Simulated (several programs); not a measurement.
## Many methods on one cell: ZrS2 (CdI2 type)

Measured values to be reproduced:
- volume: 22.5 Å³ an atom (from the lattice constants; hexagonal a; a printed reference work on crystal structures of layered cadmium iodide type compounds)

ZrS2 built on the CdI2 prototype, relaxed with r2SCAN+rVV10 in the unnamed code, was computed with several methods. The symmetry is P-3m1 (No. 164, trigonal); conventional cell a = 3.674 Å, c = 5.857 Å, 22.83 Å³ an atom. Around Zr lie 6 S at 2.57 Å; around S lie 3 Zr at 2.57 Å. Calculated for a static, non-magnetic cell.

Space group P-3m1 (No. 164). a = 3.674 Å, b = 3.674 Å, c = 5.857 Å, α = 90.00°, β = 90.00°, γ = 120.00°
```tsv
atom	site	symmetry	x	y	z
Zr	1a	-3m.	0.0000	0.0000	0.0000
S	2d	3m.	0.3333	0.6667	0.2462
```

Gaps and times are for a single point on this cell; volume and bulk modulus come from each method's own relaxation or energy curve at fixed shape, which is too stiff where a cell has free coordinates or axes. Times are rough, from shared hosts (Arm Neoverse N1; Arm Neoverse V1; NVIDIA H100 80GB HBM3), and each method has its own mesh and cell size. A double dagger marks a value from a curve with shape and coordinates held. A star marks a curve whose lowest point is an end point. PM7 (MOPAC), GFN1-xTB (tblite), GFN2-xTB (tblite) treat a cluster of cells at its zone centre, which samples few k points: where these miss a band edge, the gap comes out too large for that reason alone. Gaps from k meshes are read at a limited set of points (mesh, symmetry points, PBE's band edges), so each method's own least gap may be somewhat smaller. xTB and the PM methods were fitted mostly to molecules, and can miss a solid's gap by electronvolts. Minimal bases can be far off for gaps. Times of the plane-wave ladder aren't listed, since it ran on unlike processors and cards. Curves at held shape can't give the bulk modulus of a layered or molecular crystal, so none is listed. GLLB-SC's gap includes the derivative discontinuity. G0W0 is at finite bands, cutoff and mesh. d marks a direct gap, i an indirect one (no mark: not told apart), a dash a value that wasn't computed or didn't pass its checks.

| method | kind | gap (eV) | own volume (Å³/atom) | bulk modulus (GPa) | atoms computed | processor time |
| --- | --- | --- | --- | --- | --- | --- |
| PBE-D3(BJ) | semilocal | – | 21.85 | – | 3 | – |
| r2SCAN+rVV10 | semilocal | – | 22.83 | – | 3 | – |
| PBE-D4 | semilocal | – | 22.36 | – | 3 | – |
| light PBE (260 eV and a coarse mesh) | light plane-wave | 0.86 i | – | – | 3 | 1.6 s |
| LDA | semilocal | 0.76 i | – | – | 3 | – |
| GFN1-xTB (tblite) | tight binding | 0.70 | 22.49‡ | – | cluster | – |
| PBE | semilocal | 0.88 i | – | – | 3 | – |
| GFN2-xTB (tblite) | tight binding | 0.67 | 25.34*‡ | – | cluster | – |
| PBE/SZV (CP2K) | small basis | 0.53 i | 21.09‡ | – | 3 | – |
| r2SCAN | semilocal | 1.18 i | – | – | 3 | – |
| G0W0@r2SCAN (180 eV screening cutoff) | many-body | 1.90 | – | – | 3 | – |
| PBE+SOC | semilocal | 0.87 i | – | – | 3 | – |
| PBE/DZVP (CP2K) | small basis | 0.84 i | 22.95‡ | – | 3 | – |
| GLLB-SC (GPAW) | model potential | 1.97 | – | – | 3 | – |
| G0W0@PBE0 (180 eV screening cutoff) | many-body | 2.28 | – | – | 3 | – |
| PBE/single zeta (GPAW) | small basis | 0.81 i | – | – | 3 | – |
| PM7 (MOPAC) | semi-empirical | 5.26 | – | – | cluster | – |
| G0W0@PBE (260 eV screening cutoff) | many-body | 1.80 | – | – | 3 | – |
| LC-ωPBE | hybrid | 6.34 i | – | – | 3 | – |
| G0W0@HSE06 (180 eV screening cutoff) | many-body | 2.08 | – | – | 3 | – |
| HSE06 | hybrid | 1.67 i | – | – | 3 | – |
| PBE0 | hybrid | 2.35 i | – | – | 3 | – |
| G0W0@LDA (140 eV screening cutoff) | many-body | 1.71 | – | – | 3 | – |
| r2SCAN0 | hybrid | 2.57 i | – | – | 3 | – |
| DDH-PBE0 | hybrid | 1.49 i | – | – | 3 | – |
| HSE06+SOC | hybrid | 1.66 i | – | – | 3 | – |

Against HSE06 (1.67 eV) and with closed or daggered gaps left aside, the nearest gap at the points sampled is that of HSE06+SOC (-0.01 eV) and the farthest that of LC-ωPBE (+4.67 eV). HSE06 is only a yardstick of convenience, and nearness to it can be luck.

Comparison with experiment:
- Volume, measured 22.5 Å³ an atom: PBE-D3(BJ) -2.9 %, r2SCAN+rVV10 +1.4 %, PBE-D4 -0.6 %.
The calculations are for a static lattice; samples hold vibrations, temperature and, in optical gaps, excitons. A measured value is shown where most reports agree with it, and only for the quantities listed.

Only the rows marked +SOC include spin-orbit coupling.
